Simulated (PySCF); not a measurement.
# LiI (SMILES [Li][I]): levels of theory compared

Wanted: a comparison of 6 runs (HF/STO-3G, HF/def2-SVP, B3LYP/STO-3G, SVWN5/def2-SVP, MP2/def2-SVP, CCSD(T)/def2-TZVP) of LiI. 

The results are computed with PySCF 2.14.0.

**What is known from experiment.**

Lithium iodide, free LiI molecule

The values below are compiled reference values for the diatomic molecule in the gas phase, not for the rock-salt solid. In the $X\,^1\Sigma^+$ ground state the equilibrium bond length from molecular spectroscopy is $2.392$ Å [2], given elsewhere as $2.39$ Å [3]. The rotational constant $B_e$ is $0.4432\ \mathrm{cm^{-1}}$ [2], which matches this bond length for $^{7}\mathrm{Li}^{127}\mathrm{I}$.

The harmonic wavenumber $\omega_e$ is $498.2\ \mathrm{cm^{-1}}$ [2], and the stretching wavenumber of $498\ \mathrm{cm^{-1}}$ tabulated elsewhere [1] is the same harmonic constant, not the observed fundamental. A calculated harmonic value compares directly with $\omega_e$; anharmonicity puts the observed fundamental lower, by roughly $7\ \mathrm{cm^{-1}}$.

For the electric dipole moment, the tabulated values are $7.39$ D [3], $7.428$ D [4] and $7.43$ D [5], a spread of about $0.04$ D. The lowest appears to be the dipole moment at the equilibrium bond length, whereas the other two correspond to the vibrational ground state, so the difference is largely one of definition.

The bond dissociation energy is $347\ \mathrm{kJ\,mol^{-1}}$ [6]. Spin-orbit coupling matters here, because it lowers the ground level of the free iodine atom much more than it lowers the closed-shell molecule. A calculation that omits it therefore overestimates the dissociation energy, by roughly $30\ \mathrm{kJ\,mol^{-1}}$. Zero-point vibration makes the dissociation energy at absolute zero smaller than the static well depth by a further $3\ \mathrm{kJ\,mol^{-1}}$ or so.

The nuclear quadrupole coupling constant $eqQ$ of $^{127}\mathrm{I}$ is tabulated as $-198.2$ MHz [8], and its magnitude as $198.15$ MHz [7]. Both are old values, and later measurements give a slightly smaller magnitude, by roughly 2 %, so these values should not be used to judge a calculated electric field gradient more closely than that.

Sources

[1] a printed reference work, on vibrational frequencies versus valence and coordination number
[2] a printed reference work, on spectroscopic constants of diatomic molecules
[3] a printed reference work, on thermodynamic properties and molecular dipole moments tables
[4] a printed reference work, on electric dipole moments of small molecules
[5] a printed reference work, on bond lengths and dipole moments of small molecules
[6] a printed reference work, on melting points, boiling points and bond dissociation energies
[7] a printed reference work, on nuclear quadrupole coupling in diatomic halides
[8] a printed reference work, on nuclear quadrupole coupling constants in molecules

This is context; the session makes no direct comparison.

### 1 Starting point

LiI: 2 atoms, total charge 0, spin state singlet. SMILES: `[Li][I]`. Geometry: the measured bond length.

Bond lengths: Li1–I2 2.392 Å.

### 2 Energy and forces at HF/STO-3G (run 1)

calc.py reads:

```python
from pyscf import gto

system = gto.Mole()
system.atom = '''
Li     0.000000     0.000000     0.000000
I      0.000000     0.000000     2.391924
'''
system.verbose = 3
system.max_memory = 1860
system.spin = 0
system.basis = 'sto-3g'
system.build()

mf = system.RHF()
mf.conv_tol = 1e-10
mf.kernel()
if not mf.converged:
    mf = mf.newton().run(mf.mo_coeff, mf.mo_occ)

e_final = mf.e_tot
print('E(%s) = %.9f' % ('HF', e_final))
grad = mf.nuc_grad_method().kernel()
mf.analyze()
```

Launch:

```console
$ OMP_NUM_THREADS=1 python calc.py
```

Log:

```text
converged SCF energy = -6858.1186554017
E(HF) = -6858.118655402
--------------- RHF gradients ---------------
         x                y                z
0 Li    -0.0000000000     0.0000000000    -0.0202293084
1 I     0.0000000000    -0.0000000000     0.0202293084
----------------------------------------------
**** MO energy ****
MO #1   energy= -1164.37696162851  occ= 2
MO #2   energy= -177.116655015645  occ= 2
MO #3   energy= -168.398603572019  occ= 2
MO #4   energy= -168.398454195361  occ= 2
MO #5   energy= -168.398454195361  occ= 2
MO #6   energy= -35.5629600238054  occ= 2
MO #7   energy= -32.4982581798855  occ= 2
MO #8   energy= -32.497169551537   occ= 2
MO #9   energy= -32.4971695515369  occ= 2
MO #10  energy= -23.3148870809603  occ= 2
MO #11  energy= -23.3146434769729  occ= 2
MO #12  energy= -23.3146434769729  occ= 2
MO #13  energy= -23.3137957015005  occ= 2
MO #14  energy= -23.3137957015004  occ= 2
MO #15  energy= -6.50507016552051  occ= 2
MO #16  energy= -5.10877762711608  occ= 2
MO #17  energy= -5.10448438850857  occ= 2
MO #18  energy= -5.10448438850854  occ= 2
MO #19  energy= -2.38308956226287  occ= 2
MO #20  energy= -1.91480066650182  occ= 2
MO #21  energy= -1.9130590796034   occ= 2
MO #22  energy= -1.91305907960336  occ= 2
MO #23  energy= -1.90926174401769  occ= 2
MO #24  energy= -1.90926174401766  occ= 2
MO #25  energy= -0.617278887029486 occ= 2
MO #26  energy= -0.282925404502629 occ= 2
MO #27  energy= -0.250956124363015 occ= 2
MO #28  energy= -0.250956124363005 occ= 2
MO #29  energy= 0.0715515843036013 occ= 0
MO #30  energy= 0.169028628429068  occ= 0
MO #31  energy= 0.169028628429092  occ= 0
MO #32  energy= 0.3749228993919    occ= 0
 ** Mulliken atomic charges  **
charge of    0Li =      0.37320
charge of    1I =     -0.37320
Dipole moment(X, Y, Z, Debye):  0.00000, -0.00000, -4.84315
```

Run time: 2.7 s. Hardware: 1 thread of Intel Xeon at 2.70GHz, shared host; peak memory 0.12 GiB.

### 3 Energy and forces at HF/def2-SVP (core potential) (run 2)

input.py reads:

```python
from pyscf import gto, scf

system = gto.M(
    atom=[
    ('Li', (0.000000, 0.000000, 0.000000)),
    ('I', (0.000000, 0.000000, 2.391924)),
],
    max_memory=1860,
    spin=0,
    basis='def2-svp',
    verbose=4,
    ecp={'I': 'def2-svp'},
)

calc0 = scf.RHF(system)
calc0.conv_tol = 1e-10
calc0.kernel()
if not calc0.converged:
    calc0 = calc0.newton().run(calc0.mo_coeff, calc0.mo_occ)

energy = calc0.e_tot
print('E(%s) = %.9f' % ('HF', energy))
grad = calc0.nuc_grad_method().kernel()
calc0.analyze()
```

Launch:

```console
$ OMP_NUM_THREADS=1 python input.py
```

Log:

```text
PySCF version 2.14.0

[INPUT] num. atoms = 2
[INPUT] num. electrons = 28
[INPUT] charge = 0
[INPUT] spin (= nelec alpha-beta = 2S) = 0
[INPUT] symmetry False subgroup None
[INPUT] Mole.unit = angstrom
[INPUT] Symbol           X                Y                Z      unit          X                Y                Z       unit  Magmom
[INPUT]  1 Li     0.000000000000   0.000000000000   0.000000000000 AA    0.000000000000   0.000000000000   0.000000000000 Bohr   0.0
[INPUT]  2 I      0.000000000000   0.000000000000   2.391924000000 AA    0.000000000000   0.000000000000   4.520081270774 Bohr   0.0

nuclear repulsion = 16.5926220143282
number of shells = 15
number of NR pGTOs = 77
number of NR cGTOs = 35
basis = def2-svp
ecp = {'I': 'def2-svp'}

[... 50 lines left out ...]
Total Energy =                        -304.178748646959207
[... 3 lines left out ...]
Two-electron Coulomb Energy =          264.942692990339197
[... 5 lines left out ...]
MO #3   energy= -5.50307967599184  occ= 2
[... 3 lines left out ...]
MO #7   energy= -2.19869404622347  occ= 2
[... 3 lines left out ...]
MO #11  energy= -0.808434105364693 occ= 2
[... 3 lines left out ...]
MO #15  energy= -0.00703821215344558 occ= 0
[... 3 lines left out ...]
MO #19  energy= 0.209334890920911  occ= 0
[... 3 lines left out ...]
MO #23  energy= 0.628649391011549  occ= 0
[... 3 lines left out ...]
MO #27  energy= 0.680466661210974  occ= 0
[... 3 lines left out ...]
MO #31  energy= 0.969441347133635  occ= 0
[... 3 lines left out ...]
MO #35  energy= 56.6247454779687   occ= 0
[... 1 line left out ...]
 ** Mulliken pop  **
pop of  0 Li 1s           1.99916
pop of  0 Li 2s           0.34975
pop of  0 Li 3s           0.06157
pop of  0 Li 2px          0.11375
pop of  0 Li 2py          0.11375
pop of  0 Li 2pz          0.17962
pop of  0 Li 3px          0.00082
pop of  0 Li 3py          0.00082
pop of  0 Li 3pz          0.06138
pop of  1 I 4s            1.78261
pop of  1 I 5s            1.91193
pop of  1 I 6s            0.07992
pop of  1 I 7s            0.17927
pop of  1 I 4px           0.03147
pop of  1 I 4py           0.42073
pop of  1 I 4pz           0.42073
pop of  1 I 5px           1.81555
pop of  1 I 5py           1.61248
pop of  1 I 5pz           1.61248
pop of  1 I 6px           0.25284
pop of  1 I 6py           1.85236
pop of  1 I 6pz           1.85236
pop of  1 I 7px           1.30705
pop of  1 I 7py           0.00272
pop of  1 I 7pz           0.00272
pop of  1 I 4dxy          1.76446
pop of  1 I 4dyz          1.76485
pop of  1 I 4dz^2         1.76446
pop of  1 I 4dxz          1.76520
pop of  1 I 4dx2-y2       1.99816
pop of  1 I 5dxy          0.23267
pop of  1 I 5dyz          0.22304
pop of  1 I 5dz^2         0.23267
pop of  1 I 5dxz          0.23480
pop of  1 I 5dx2-y2       0.00184
 ** Mulliken atomic charges  **
charge of    0Li =      0.11937
charge of    1I =     -0.11937
Dipole moment(X, Y, Z, Debye): -0.00000, -0.00000, -7.80580
```

Run time: 2.8 s. Hardware: 1 thread of Intel Xeon at 2.70GHz, shared host; peak memory 0.12 GiB.

Runs 3 to 5 aren't shown in full; the table further down has their settings and results.

### 4 The energy at CCSD(T)/def2-TZVP (core potential) (run 6)

mol.xyz reads:

```xyz
2

Li     0.000000     0.000000     0.000000
I      0.000000     0.000000     2.391924
```

run.py reads:

```python
# Lithium Iodide
from pyscf import gto, scf, cc

mol = gto.M(
    atom='mol.xyz',
    max_memory=1860,
    ecp={'I': 'def2-svp'},
    verbose=4,
    charge=0,
    basis='def2-tzvp',
)

mf = scf.RHF(mol)
mf.conv_tol = 1e-10
mf.kernel()
if not mf.converged:
    mf = mf.newton().run(mf.mo_coeff, mf.mo_occ)

mycc = cc.CCSD(mf, frozen=4)
mycc.kernel()
e_t = mycc.ccsd_t()
energy = mycc.e_tot + e_t
print('E(%s) = %.9f' % ('CCSD(T)', energy))
mf.analyze()
```

Launch:

```console
$ OMP_NUM_THREADS=1 python run.py
```

Log:

```text
PySCF version 2.14.0

[INPUT] num. atoms = 2
[INPUT] num. electrons = 28
[INPUT] charge = 0
[INPUT] spin (= nelec alpha-beta = 2S) = 0
[INPUT] symmetry False subgroup None
[INPUT] Mole.unit = angstrom
[INPUT] Symbol           X                Y                Z      unit          X                Y                Z       unit  Magmom
[INPUT]  1 Li     0.000000000000   0.000000000000   0.000000000000 AA    0.000000000000   0.000000000000   0.000000000000 Bohr   0.0
[INPUT]  2 I      0.000000000000   0.000000000000   2.391924000000 AA    0.000000000000   0.000000000000   4.520081270774 Bohr   0.0

nuclear repulsion = 16.5926220143282
number of shells = 24
number of NR pGTOs = 115
number of NR cGTOs = 64
basis = def2-tzvp
ecp = {'I': 'def2-svp'}

[... 71 lines left out ...]
Total Energy =                        -304.192805577429453
[... 8 lines left out ...]
MO #2   energy= -5.50943138293556  occ= 2
[... 6 lines left out ...]
MO #9   energy= -2.20170469268324  occ= 2
[... 6 lines left out ...]
MO #16  energy= 0.0771102958965307 occ= 0
[... 6 lines left out ...]
MO #23  energy= 0.401242364349442  occ= 0
[... 6 lines left out ...]
MO #30  energy= 0.674479548188517  occ= 0
[... 6 lines left out ...]
MO #37  energy= 1.19554322303387   occ= 0
[... 6 lines left out ...]
MO #44  energy= 1.70674717396988   occ= 0
[... 6 lines left out ...]
MO #51  energy= 3.55320551458642   occ= 0
[... 6 lines left out ...]
MO #58  energy= 6.42167985872516   occ= 0
[... 7 lines left out ...]
WARN: Weak orthogonality for localized orbitals 2.194246009504685e-09
[... 31 lines left out ...]
pop of  1 I 6pz           1.85815
pop of  1 I 7px           1.36871
pop of  1 I 7py           0.00338
pop of  1 I 7pz           0.00338
pop of  1 I 8px           0.08697
pop of  1 I 8py           0.00086
pop of  1 I 8pz           0.00086
pop of  1 I 4dxy          1.42648
pop of  1 I 4dyz          1.42707
pop of  1 I 4dz^2         1.42648
pop of  1 I 4dxz          1.42744
pop of  1 I 4dx2-y2       1.99385
pop of  1 I 5dxy          0.45960
pop of  1 I 5dyz          0.44552
pop of  1 I 5dz^2         0.45960
pop of  1 I 5dxz          0.46612
pop of  1 I 5dx2-y2       0.00306
pop of  1 I 6dxy          0.11411
pop of  1 I 6dyz          0.12514
pop of  1 I 6dz^2         0.11411
pop of  1 I 6dxz          0.10644
pop of  1 I 6dx2-y2       0.00309
pop of  1 I 4f-3          0.00000
pop of  1 I 4f-2          0.00000
pop of  1 I 4f-1          0.00006
pop of  1 I 4f+0          0.00010
pop of  1 I 4f+1          0.00006
pop of  1 I 4f+2          0.00000
pop of  1 I 4f+3          0.00000
pop of  1 I 5f-3          0.00000
pop of  1 I 5f-2          0.00000
pop of  1 I 5f-1          0.00014
pop of  1 I 5f+0          0.00020
pop of  1 I 5f+1          0.00014
pop of  1 I 5f+2          0.00000
pop of  1 I 5f+3          0.00000
 ** Mulliken atomic charges  **
charge of    0Li =      0.16720
charge of    1I =     -0.16720
Dipole moment(X, Y, Z, Debye): -0.00000,  0.00000, -7.67690
```

It took 7.5 s on 1 thread of Intel Xeon at 2.70GHz, shared host; peak memory 0.22 GiB.

### 5 The series

```csv
run,level,core potential,integration grid,energy (Eh),dipole moment (D) of the reference,HOMO energy (eV),LUMO energy (eV),wall time
1,HF/STO-3G,–,–,-6858.118655,4.84,-6.83,1.95,2.7 s
2,HF/def2-SVP (core potential),def2-svp,–,-304.178749,7.81,-8.59,-0.19,2.8 s
3,B3LYP/STO-3G,–,5,-6860.337093,4.11,-4.54,-0.67,6.9 s
4,SVWN5/def2-SVP (core potential),def2-svp,5,-304.733823,7.04,-5.23,-1.94,3.3 s
5,MP2/def2-SVP (core potential),def2-svp,–,-304.303324,7.81,-8.59,-0.19,2 s
6,CCSD(T)/def2-TZVP (core potential),def2-svp,–,-304.711724,7.68,-8.71,-0.27,7.5 s
```

### 6 Results

| quantity | value |
| --- | --- |
| run 6: total energy | -304.71172 Eh |
| run 6: dipole moment (Hartree–Fock density) | 7.68 D |
| run 6: HOMO energy (Hartree–Fock orbitals) | -8.71 eV |
| run 6: LUMO energy (Hartree–Fock orbitals) | -0.27 eV |
| run 6: HOMO–LUMO gap (Hartree–Fock orbitals) | 8.44 eV |
| run 6: correlation energy (4 core orbitals frozen) | -518.9 mEh |
| run 6: (T) correction | -9.31 mEh |
| run 6: T1 diagnostic | 0.005 |

In words: Over runs 1, 2, 3, 4 the dipole moment (its size) runs from 4.11 D (B3LYP/STO-3G) to 7.81 D (HF/def2-SVP). The two ends differ in method and basis and core potential. Over runs 1, 2, 3, 4 the HOMO–LUMO gap runs from 3.29 eV (SVWN5/def2-SVP) to 8.78 eV (HF/STO-3G). Totals of different functionals can't be ranked against each other. Some runs of one species differ in core potentials or relativity; totals across that change don't compare. In runs 1, 3 the basis is minimal, so the values are rough. In runs 1, 3 relativity is left out where basis or elements ask for it. All runs together took 25 s, the longest 7.5 s.
